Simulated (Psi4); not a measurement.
# PBE/def2-TZVPD (sweep point 4) run of CH3Br (bromomethane)

What is the vertical electron affinity of CH3Br (bromomethane) at PBE/def2-TZVPD (sweep point 4)? 

The calculation is run with Psi4 1.11.

**What is known from experiment.**

Bromomethane is a symmetric top of C₃ᵥ symmetry, in which a polar single bond along the threefold axis joins a methyl group to bromine. The values below are compiled ones from reference works, and serve as a guide rather than as a fine test of a calculation.

The length of the C–Br bond is given as 1.939 Å from spectroscopy [6], as 1.936 Å in an older literature value [7] and as 193 pm [5]. The rotational constant B, perpendicular to the axis, is 9568.19 MHz [12]; the ground-state B₀ of 0.319160 cm⁻¹ [1] is the same result in other units. Its size fits the isotopologue with ⁷⁹Br, whose mass is the one to use in a comparison.

The polarity of the bond shows in the gas-phase dipole moment, listed as 1.82 D [2], 1.822 D [3] and 1.81 D [4]. The mean polarisability is 5.51 × 10⁻²⁴ cm³, an older value [17].

Infrared spectroscopy of the gas gives all six fundamentals. The C–Br stretch ν₃ lies at 611 cm⁻¹, the methyl rock ν₆ at 953.8 cm⁻¹, and the symmetric and degenerate methyl deformations ν₂ and ν₅ at 1305.1 and 1443.1 cm⁻¹ [1]. The symmetric and degenerate C–H stretches, ν₁ and ν₄, are at 2972 and 3056.3 cm⁻¹ [1]. These are observed, anharmonic frequencies: harmonic ones would be higher, by roughly 4 % for the C–H stretches and by only 1 or 2 % for the C–Br stretch.

Breaking the C–Br bond to give CH₃ and Br takes 294 kJ/mol [5]. A static well depth computed without spin-orbit coupling should be larger, for two reasons. The molecule loses roughly 17 kJ/mol of zero-point energy on dissociation, and spin-orbit coupling lowers the free bromine atom by roughly 15 kJ/mol.

The standard enthalpy of formation of the gas is −35.5 kJ/mol in one reference work [10] and −35.4 kJ/mol in another [11]. An older compilation has −8.4 kcal/mol at 298 K, or about −35 kJ/mol, and −4.72 kcal/mol at 0 K [9]. The two temperatures thus differ by 3.7 kcal/mol, and a computed value has to be matched to the right one. By convention the standard state of bromine at 298 K is the liquid, not gaseous Br₂.

The lone pairs on bromine govern the remaining energies. The first ionisation potential is 10.54 eV, a literature value quoted in a reference work [16], and the proton affinity is 664.2 kJ/mol [8]. In the ultraviolet, the A–X absorption is a continuum with its maximum at 49000 cm⁻¹ [1]; this is the top of a broad band, not an adiabatic excitation energy.

Methyl proton shifts of 2.69 ppm [13], 2.7 ppm [14] and, relative to tetramethylsilane, 2.68 ppm [15] are also tabulated. They are probably solution values, and so are doubtful as data for the free molecule.

Sources

[1] a printed reference work, on electronic states and constants of methyl halide molecules
[2] a printed reference work, on dipole moments of bonds and organic groups
[3] a printed reference work, on permittivity and dipole moments of gases
[4] a printed reference work, on selected electric dipole moments of small molecules
[5] a printed reference work, on naming, properties and preparation of alkyl halides
[6] a printed reference work, on bond lengths and angles of small carbon compounds
[7] a printed reference work, on hydrolysis kinetics and structure of acyl halides
[8] a printed reference work, on gas-phase proton affinities of small molecules
[9] a printed reference work, on thermochemical properties of small carbon compounds
[10] a printed reference work, on standard thermodynamic properties of carbon compounds
[11] a printed reference work, on standard thermodynamic properties of chemical substances
[12] a printed reference work, on rotational energy levels of symmetric rotor molecules
[13] a printed reference work, on organic acidities, proton shifts and infrared bands
[14] a printed reference work, on proton NMR shifts, units and azeotrope tables
[15] a printed reference work, on proton NMR chemical shifts and substituent effects
[16] a printed reference work, on ion-molecule reactions of neopentane with additives
[17] a printed reference work, on dielectric and polar properties of organic molecules

The runs below aren't set against these values.

**1. The structure to begin with**

The species is CH3Br (5 atoms), typed as a singlet with charge 0. SMILES: `CBr`. The coordinates come from a PBE0-D4/def2-TZVP relaxation.

Bond lengths: C1–Br2 1.933 Å, C1–H3 1.086 Å, C1–H4 1.086 Å, C1–H5 1.086 Å. Angles: Br2–C1–H3 108.0°, Br2–C1–H4 108.0°, Br2–C1–H5 108.0°, H3–C1–H4 110.9°, H3–C1–H5 110.9°, H4–C1–H5 110.9°.

**2. A single-point energy at PBE/def2-TZVPD (sweep point 4)**

File ch3br.inp:

```
memory 1600 MB

molecule {
  C     -0.106300     0.123600     0.088400
  Br     1.001100    -1.164400    -0.833200
  H      0.516500     0.973700     0.351300
  H     -0.506300    -0.354100     0.978000
  H     -0.905000     0.421200    -0.584500
  symmetry c1
}

set basis def2-TZVPD
set puream true
set scf_type pk
set dft_radial_points 99
set dft_spherical_points 590

energy_value, wavefunction = energy('pbe', return_wfn=True)
```

On the command line:

```
$ psi4 -i ch3br.inp -o ch3br.out -n 1
```

ch3br.out:

```text
Psi4 1.11 release

   => Loading Basis Set <=

    Name: DEF2-TZVPD
    Role: ORBITAL
    Keyword: BASIS

         ---------------------------------------------------------
                                   SCF
                              RKS Reference
                        1 Threads,   1525 MiB Core
         ---------------------------------------------------------

  ==> Geometry <==

    Molecular point group: c1
    Full point group: C1

    Geometry (in Angstrom), charge = 0, multiplicity = 1:

       Center              X                  Y                   Z               Mass
    ------------   -----------------  -----------------  -----------------  -----------------
         C           -0.924122689675     1.074831038051     0.769069543931    12.000000000000
         BR           0.183277310325    -0.213168961949    -0.152530456069    78.918337600000
         H           -0.301322689675     1.924931038051     1.031969543931     1.007825032230
         H           -1.324122689675     0.597131038051     1.658669543931     1.007825032230
         H           -1.722822689675     1.372431038051     0.096169543931     1.007825032230

  Running in c1 symmetry.

[... 76 lines left out ...]
    Weights Tolerance      =       1.00E-15
[... 49 lines left out ...]
   @RKS iter SAD: -2611.93702099408620   -2.61194e+03   0.00000e+00
[... 1 line left out ...]
   @RKS iter   2: -2612.64861001412282    4.28354e-01   1.56768e-02 ADIIS/DIIS
[... 1 line left out ...]
   @RKS iter   4: -2613.62894100338190   -3.94366e-02   9.02152e-04 ADIIS/DIIS
[... 1 line left out ...]
   @RKS iter   6: -2613.63493948447376   -9.08495e-04   2.96373e-05 DIIS
[... 1 line left out ...]
   @RKS iter   8: -2613.63494680802660   -7.77712e-07   1.31715e-06 DIIS
[... 1 line left out ...]
  Energy and wave function converged.
[... 28 lines left out ...]
    Final Occupation by Irrep:
              A
    DOCC [    22 ]
    NA   [    22 ]
    NB   [    22 ]

  @RKS Final Energy: -2613.63494682824467

   => Energetics <=

    Nuclear Repulsion Energy =             89.4597432137791060
    One-Electron Energy =               -3813.0282058721500107
    Two-Electron Energy =                1207.3145168064338577
    DFT Exchange-Correlation Energy =     -97.3810009763072628
    Empirical Dispersion Energy =           0.0000000000000000
    VV10 Nonlocal Energy =                  0.0000000000000000
    Total Energy =                      -2613.6349468282446651

Computation Completed

Properties will be evaluated at   0.000000,   0.000000,   0.000000 [a0]

Properties computed using the SCF density matrix

 Multipole Moments:

 ------------------------------------------------------------------------------------
     Multipole            Electronic (a.u.)      Nuclear  (a.u.)        Total (a.u.)
 ------------------------------------------------------------------------------------

 L = 1.  Multiply by 2.5417464519 to convert [e a0] to [Debye]
 Dipole X            :          4.2715702           -4.6833051           -0.4117349
 Dipole Y            :         -4.9683757            5.4472597            0.4788840
 Dipole Z            :         -3.5551962            3.8978624            0.3426661
 Magnitude           :                                                    0.7185232

 ------------------------------------------------------------------------------------

	total time  =         15 seconds =       0.25 minutes

    Psi4 run time: 0:00:15.17
```

It took 16 s on 1 thread of Intel Xeon Platinum 8488C (Sapphire Rapids), shared host; peak memory 0.77 GiB.

**3. The doublet anion**

File job.inp:

```
memory 1600 MB

molecule geom {
  -1 2
  C     -0.106300     0.123600     0.088400
  Br     1.001100    -1.164400    -0.833200
  H      0.516500     0.973700     0.351300
  H     -0.506300    -0.354100     0.978000
  H     -0.905000     0.421200    -0.584500
  symmetry c1
}

set reference uks
set puream true
set scf_type pk
set dft_radial_points 99
set dft_spherical_points 590
set maxiter 150

energy_value, wavefunction = energy('pbe/def2-TZVPD', return_wfn=True)
print_variables()
```

On the command line:

```
$ psi4 -i job.inp -o job.out -n 1
```

job.out (excerpt; [...] marks lines left out):

```text
[...]
  Running in c1 symmetry.
[...]
   @UKS iter   3: -2613.47067552828639   -4.67438e+00   3.37358e-03 DIIS/ADIIS
[...]
   @UKS iter  12: -2613.60494708554052   -6.27265e-08   2.06413e-07 DIIS
[...]
   @S^2 Expected:                7.500000000E-01
[...]
```

It took 26 s on 1 thread of Intel Xeon Platinum 8488C (Sapphire Rapids), shared host; peak memory 0.77 GiB.

**4. Results**

At PBE/def2-TZVPD (sweep point 4):

```
                                         quantity           value
                      singlet CH3Br: total energy  -2613.63495 Eh
                     singlet CH3Br: dipole moment          1.83 D
                       singlet CH3Br: HOMO energy        -6.67 eV
                       singlet CH3Br: LUMO energy        -1.19 eV
                     singlet CH3Br: HOMO–LUMO gap         5.48 eV
                      doublet anion: total energy  -2613.60495 Eh
doublet anion: HOMO energy (highest over α and β)         2.43 eV
 doublet anion: LUMO energy (lowest over α and β)         2.90 eV
                              doublet anion: ⟨S²⟩           0.750
vertical electron affinity (to the doublet anion)       -0.816 eV
```

The anion lies 0.82 eV (18.8 kcal/mol) above the neutral: the electron isn't bound at this level, and such a value depends on the basis. The HOMO of this anion lies above zero, so its frontier levels hang on the basis. The HOMO (doublet anion) lies at positive energy, 2.43 eV, as semi-local functionals often give for anions: either the electron is unbound or self-interaction and a compact basis push the level up; values depend on the basis.
